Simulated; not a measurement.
# CaHCl: relaxation and properties

Method: DFT PBE+D3(BJ), scalar-relativistic, plane waves, PAW.

**1. The structure to begin with**

It takes space group P4/nmm (No. 129, tetragonal). The conventional cell has a = 3.851 Å, b = 3.851 Å, c = 6.861 Å, α = 90.00°, β = 90.00°, γ = 90.00°. Ca (site symmetry 4mm) has 4 H at 2.17 Å and 5 Cl at 2.93 to 3.09 Å as nearest neighbours. Around H (site symmetry -4m2) lie 4 Ca at 2.17 Å. Cl (site symmetry 4mm) is surrounded by 4 H at 2.84 Å and 5 Ca at 2.93 to 3.09 Å.

Coordinates:

```
CELL_PARAMETERS angstrom
3.85100 0.00000 0.00000
0.00000 3.85100 0.00000
0.00000 0.00000 6.86100
ATOMIC_POSITIONS crystal
Ca 0.00000 0.50000 0.14600
Ca 0.50000 0.00000 0.85400
H 0.00000 0.00000 0.00000
H 0.50000 0.50000 0.00000
Cl 0.00000 0.50000 0.69500
Cl 0.50000 0.00000 0.30500
```

Source of the structure: the Crystallography Open Database.

(A quick probe on a coarse mesh, which set the mesh and smearing, is not shown.)

**3. Rough relaxation on the coarse mesh**

The input, input.yaml:

```yaml
crystal:
  lattice:
    - [3.851, 0.0, 0.0]
    - [0.0, 3.851, 0.0]
    - [0.0, 0.0, 6.861]
  atoms:
    - { symbol: Ca, position: [0.0, 0.5, 0.146] }
    - { symbol: Ca, position: [0.5, 0.0, 0.854] }
    - { symbol: H, position: [0.0, 0.0, 0.0] }
    - { symbol: H, position: [0.5, 0.5, 0.0] }
    - { symbol: Cl, position: [0.0, 0.5, 0.695] }
    - { symbol: Cl, position: [0.5, 0.0, 0.305] }
basis:
  ecutwfc: 420
kpoints:
  mp_grid: { grid: [6, 6, 4] }
hamiltonian:
  xc: pbe
  dispersion: d3bj
scf:
  occupations: { method: gaussian, width: 0.1 }
output:
  forces: true
  stress: true
  eigenvalues: true
relax:
  adjacent_minimum: "off"
  f_tol: 0.05
  max_steps: 80
  cell: { stress_tol: 0.5 }
```

On the command line:

```sh
$ dft run input.yaml --threads 1 --pin off --max-ram 2560MiB --backend cpu --events-out ev --progress --plain --runs-dir out
```

Q: Estimate wall time and peak memory on 1 thread of Intel Xeon Platinum 8488C (Sapphire Rapids), shared host.

About 20 s, with a peak of 0.49 GiB.
